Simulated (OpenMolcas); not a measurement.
**SiH3 (silyl radical): a chain of runs**

Wanted: a series of 9 runs (ROHF/cc-pVTZ, CASSCF(7,7)/cc-pVTZ, CASPT2(7,7)/cc-pVTZ, CASPT2[IPEA 0](7,7)/cc-pVTZ, SC-NEVPT2(7,7)/cc-pVTZ, PC-NEVPT2(7,7)/cc-pVTZ, MC-PDFT[tPBE](7,7)/cc-pVTZ, MC-PDFT[ftPBE](7,7)/cc-pVTZ, and more) of SiH3 (silyl radical). 

The results are computed with OpenMolcas 26.06.

**What is known from experiment.**

The silyl radical is a pyramid of $C_{3v}$ symmetry with three Si–H bonds and an unpaired electron in a silicon orbital of mixed 3s and 3p character; the values below are compiled ones from reference works. The 3p part of that orbital appears in ESR of the radical isolated in krypton, where the $^{29}\mathrm{Si}$ anisotropic coupling constant $B$ has a magnitude of $24$ G [5]. The isotropic $^{1}\mathrm{H}$ coupling of the matrix-trapped radical is $8.1$ G [6]. In krypton the radical rotates, and the observed $g_\perp = 2.005$ and $g_\parallel = 2.007$ [5] are motional averages, not the principal values of a fixed molecule.

The pyramid inverts through a planar form, and its umbrella mode $\nu_2$ ($A_1$) lies at $727.9\ \mathrm{cm^{-1}}$ in the gas [4]. This is an anharmonic interval in a double-well potential, so a harmonic frequency computed at the pyramidal minimum should lie above it.

For the energy of the bonds, the enthalpy of formation of the gas at $298$ K is given as $205.4 \pm 13$ kJ/mol [1] and as $200.4 \pm 2.5$ kJ/mol [2], which agree within their uncertainties. The $\mathrm{H_2Si{-}H}$ dissociation energy is listed as $268$ kJ/mol [3], which is low against the usual value of about $290$ kJ/mol and is doubtful as a benchmark. Adding an electron to the half-filled orbital releases $1.406$ eV, the electron affinity [3].

Sources

[1] a printed reference work, on heats of formation of free radicals
[2] a printed reference work, on enthalpies of formation of free radicals
[3] a printed reference work, on structure and properties of AH3 type molecules
[4] a printed reference work, on vibrational frequencies of pyramidal XH3 molecules
[5] a printed reference work, on ESR of matrix-isolated Group IV hydride radicals
[6] a printed reference work, on EPR hyperfine couplings of small inorganic radicals

The runs below aren't set against these values.

## Step 1: The structure to begin with

The species is SiH3 (4 atoms), meant as a doublet with charge 0. SMILES: `[SiH3]`. The Si1–H3 distance was set to 1.932 Å, away from the relaxed value.

Bond lengths: Si1–H2 1.486 Å, Si1–H4 1.486 Å. Angles: H2–Si1–H4 111.2°. A long bond or contact: Si1–H3 1.932 Å.

## Step 2: The energy at ROHF/cc-pVTZ (run 1)

step1.input reads:

```
&GATEWAY
  BASLIB = $CurrDir
  COORD
  4
  bohr
  Si     0.84875537     0.72861414    -0.43706531
  H      1.35023199     2.03668257     1.99676966
  H     -0.42337424    -2.64873462     0.11362923
  H     -0.89483823     2.22178124    -2.05459528
  BASIS = cc-pVTZ
  GROUP = NoSym

&SEWARD

&SCF
  UHF
  SPIN = 2
  PRORBITALS = 1 2

&RASSCF
  FILEORB = $Project.UnaOrb
  SPIN = 2
  NACTEL = 1 0 0
  INACTIVE = 8
  RAS2 = 1
  OUTORBITALS = Canonical
  ORBLISTING = Nothing
```

The basis set cc-pVTZ is read from a file made from the Basis Set Exchange's data (not shown).

The run is started by

```console
$ export MOLCAS_MEM=1860
$ pymolcas step1.input > step1.log
```

What it wrote:

```text
--- Start Module: gateway ---
[...]
--- Stop Module: gateway /rc=_RC_ALL_IS_WELL_ ---
[...]
      Basis functions           76
[...]
--- Start Module: scf ---
[...]
       Convergence after  12 Iterations
[...]
::    Total SCF energy                               -290.5999151239
[...]
      Total spin, S                                     0.5024573814
[...]
--- Stop Module: scf /rc=_RC_ALL_IS_WELL_ ---
[...]
--- Start Module: rasscf ---
[...]
      Number of active orbitals                  1
[...]
      Spin quantum number                      0.5
[...]
      Active orbitals                            1
[...]
      Number of CSFs                             1
[...]
      Number of root(s) required                 1
[...]
      Convergence after  7 iterations
[...]
      printout of CI-coefficients larger than  0.05 for root  1
      energy=    -290.598266
      conf/sym  1     Coeff  Weight
             1  u   1.00000 1.00000
      Natural orbitals and occupation numbers for root  1
      sym 1:   1.000000
      ************************************************************************************************************************
      *                                                    Final results                                                     *
[...]
::    RASSCF root number  1 Total energy:   -290.59826636
[...]
      Total electronic charge=   17.000000
      Total            charge=   -0.000000
[...]
      Dipole Moment (debye):
      Origin of the operator (angstrom)=    0.4059    0.3757   -0.2078
                   X=  2.8070E-01               Y=  8.4083E-01               Z= -1.1716E-01           Total=  8.9415E-01
      Quadrupole Moment (debye*angstrom):
[...]
--- Stop Module: rasscf /rc=_RC_ALL_IS_WELL_ ---
[...]
```

Run time: 10 s. Hardware: 1 thread of Intel Xeon Platinum 8259CL at 2.50GHz (Skylake/Cascade Lake), shared host; peak memory 0.43 GiB.

## Step 3: A single-point energy at CASSCF(7,7)/cc-pVTZ (run 2)

step2.inp reads:

```
&GATEWAY
  BasLib = $CurrDir
  Coord
  4
  bohr
  Si     0.84875537     0.72861414    -0.43706531
  H      1.35023199     2.03668257     1.99676966
  H     -0.42337424    -2.64873462     0.11362923
  H     -0.89483823     2.22178124    -2.05459528
  Basis = cc-pVTZ
  Group = NoSym

&SEWARD

&RASSCF
  FileOrb = $CurrDir/step1.RasOrb
  Spin = 2
  Nactel = 7 0 0
  Inactive = 5
  Ras2 = 7
  OrbListing = Nothing
```

The basis set cc-pVTZ is read from a file made from the Basis Set Exchange's data (not shown).

The run is started by

```console
$ export MOLCAS_MEM=1860
$ pymolcas step2.inp > step2.log
```

What it wrote:

```text
--- Start Module: gateway ---
[...]
--- Stop Module: gateway /rc=_RC_ALL_IS_WELL_ ---
--- Start Module: seward ---
[...]
      Basis functions           76
--- Stop Module: seward /rc=_RC_ALL_IS_WELL_ ---
[...]
--- Start Module: rasscf ---
[...]
      Number of active orbitals                  7
[...]
      Spin quantum number                      0.5
[...]
      Active orbitals                            7
[...]
      Number of CSFs                           784
[...]
      Number of root(s) required                 1
[...]
      Convergence after 19 iterations
[...]
      printout of CI-coefficients larger than  0.05 for root  1
      energy=    -290.651119
      conf/sym  1111111     Coeff  Weight
             1  222u000  -0.97387 0.94842
            17  2202u00  -0.05490 0.00301
            80  220u200  -0.15064 0.02269
           110  202u020  -0.05157 0.00266
           115  202u002  -0.05243 0.00275
           123  ud2u0ud  -0.06236 0.00389
      Natural orbitals and occupation numbers for root  1
      sym 1:   1.983855   1.975182   1.940308   1.001607   0.059466   0.017539   0.022043
      ************************************************************************************************************************
      *                                                    Final results                                                     *
[...]
::    RASSCF root number  1 Total energy:   -290.65111859
[...]
      Total electronic charge=   17.000000
      Total            charge=   -0.000000
[...]
      Dipole Moment (debye):
      Origin of the operator (angstrom)=    0.4059    0.3757   -0.2078
                   X=  1.7439E-01               Y=  6.7769E-01               Z= -6.5693E-02           Total=  7.0284E-01
      Quadrupole Moment (debye*angstrom):
[...]
--- Stop Module: rasscf /rc=_RC_ALL_IS_WELL_ ---
[...]
```

Wall time 11 s (1 thread of Intel Xeon Platinum 8259CL at 2.50GHz (Skylake/Cascade Lake), shared host); peak memory 0.43 GiB.

Runs 3 to 8 aren't shown in full; the table further down has their settings and results.

## Step 4: A single-point energy at MRCI(7,7)/cc-pVTZ (run 9)

step9.input reads:

```
>>> EXPORT MOLCAS_PRINT=2

&GATEWAY
 BasLib
 $CurrDir
 Coord
 4
 bohr
 Si     0.84875537     0.72861414    -0.43706531
 H      1.35023199     2.03668257     1.99676966
 H     -0.42337424    -2.64873462     0.11362923
 H     -0.89483823     2.22178124    -2.05459528
 Basis
 cc-pVTZ
 Group
 NoSym

&SEWARD

&RASSCF
 FileOrb
 $CurrDir/step2.RasOrb
 Spin
 2
 Nactel
 7 0 0
 Inactive
 5
 Ras2
 7
 OrbListing
 Nothing

&MOTRA
 LumOrb
 Frozen
 5

&GUGA
 Electrons
 7
 Spin
 2
 Inactive
 0
 Active
 7
 CIAll
 1

&MRCI
 SDCI
```

The basis set cc-pVTZ is read from a file made from the Basis Set Exchange's data (not shown).

The run is started by

```console
$ export MOLCAS_MEM=1860
$ pymolcas step9.input > step9.log
```

What it wrote:

```text
--- Start Module: gateway ---
[...]
--- Stop Module: gateway /rc=_RC_ALL_IS_WELL_ ---
[...]
      Basis functions           76
[...]
      Number of active orbitals                  7
[...]
      Spin quantum number                      0.5
[...]
      Active orbitals                            7
[...]
      Number of CSFs                           784
[...]
      Number of root(s) required                 1
[...]
      Convergence after  5 iterations
[...]
      printout of CI-coefficients larger than  0.05 for root  1
      energy=    -290.651119
      conf/sym  1111111     Coeff  Weight
             1  222u000  -0.97387 0.94842
            17  2202u00  -0.05491 0.00301
            80  220u200  -0.15063 0.02269
           110  202u020  -0.05156 0.00266
           115  202u002  -0.05244 0.00275
           123  ud2u0ud  -0.06236 0.00389
      Natural orbitals and occupation numbers for root  1
      sym 1:   1.983855   1.975184   1.940313   1.001607   0.059461   0.017535   0.022045
      ************************************************************************************************************************
      *                                                    Final results                                                     *
[...]
::    RASSCF root number  1 Total energy:   -290.65111859
[...]
      Dipole Moment (debye):
      Origin of the operator (angstrom)=    0.4059    0.3757   -0.2078
                   X=  1.7440E-01               Y=  6.7779E-01               Z= -6.5697E-02           Total=  7.0294E-01
      Quadrupole Moment (debye*angstrom):
[...]
      *** WARNING: Default frozen orbitals is overwritten by user input.
      *** Default values:   2
[...]
--- Start Module: guga ---
[...]
--- Stop Module: guga /rc=_RC_ALL_IS_WELL_ ---
--- Start Module: mrci ---
[...]
       (But an ACPF correction will be computed)
       USE THE DEFAULT ACPF G-VALUE GFAC=  0.28571428571428570
[...]
      Total electronic charge=   17.000000
      Total            charge=    0.000000
[...]
     ACPF CORRECTION:     -0.00393516
[...]
  CI State   1     Total energy:   -290.74736046     QDav:     -0.00560083     QACPF:     -0.00393516
[...]
--- Stop Module: mrci /rc=_RC_ALL_IS_WELL_ ---
[...]
```

Wall time 3.1 min (1 thread of Intel Xeon Platinum 8259CL at 2.50GHz (Skylake/Cascade Lake), shared host); peak memory 0.43 GiB.

## Step 5: All runs side by side

| run | level | active rule | inactive | energy (Eh) | dipole moment (D) of the reference | wall time |
| --- | --- | --- | --- | --- | --- | --- |
| 1 | ROHF/cc-pVTZ | – | – | -290.598266 | 0.89 | 10 s |
| 2 | CASSCF(7,7)/cc-pVTZ | full valence | 5 | -290.651119 | 0.70 | 11 s |
| 3 | CASPT2(7,7)/cc-pVTZ | full valence | 5 | -290.730981 | 0.70 | 7.8 s |
| 4 | CASPT2[IPEA 0](7,7)/cc-pVTZ | full valence | 5 | -290.733662 | 0.70 | 9.3 s |
| 5 | SC-NEVPT2(7,7)/cc-pVTZ | full valence | 5 | -290.720068 | 0.70 | 6.9 s |
| 6 | PC-NEVPT2(7,7)/cc-pVTZ | full valence | 5 | -290.721119 | 0.70 | 6.9 s |
| 7 | MC-PDFT[tPBE](7,7)/cc-pVTZ | full valence | 5 | -291.034086 | 0.70 | 7.2 s |
| 8 | MC-PDFT[ftPBE](7,7)/cc-pVTZ | full valence | 5 | -291.107134 | 0.70 | 7.2 s |
| 9 | MRCI(7,7)/cc-pVTZ | full valence | 5 | -290.747360 | 0.70 | 3.1 min |

## Step 6: Outcome

| quantity | value |
| --- | --- |
| run 9, MRCI(7,7)/cc-pVTZ: total energy | -290.74736 Eh |
| run 9, MRCI(7,7)/cc-pVTZ: dipole moment (CASSCF density) | 0.70 D |

What this shows: Below the ROHF energy at the same shape and in the same basis (cc-pVTZ): CASSCF(7,7) -52.9 mEh; CASPT2(7,7) -132.7 mEh; CASPT2[IPEA 0](7,7) -135.4 mEh; SC-NEVPT2(7,7) -121.8 mEh; PC-NEVPT2(7,7) -122.9 mEh; MRCI(7,7) -149.1 mEh. Active-space methods hold only the correlation inside their space unless a perturbation or CI step follows. All runs together took 4.2 min, the longest 3.1 min.
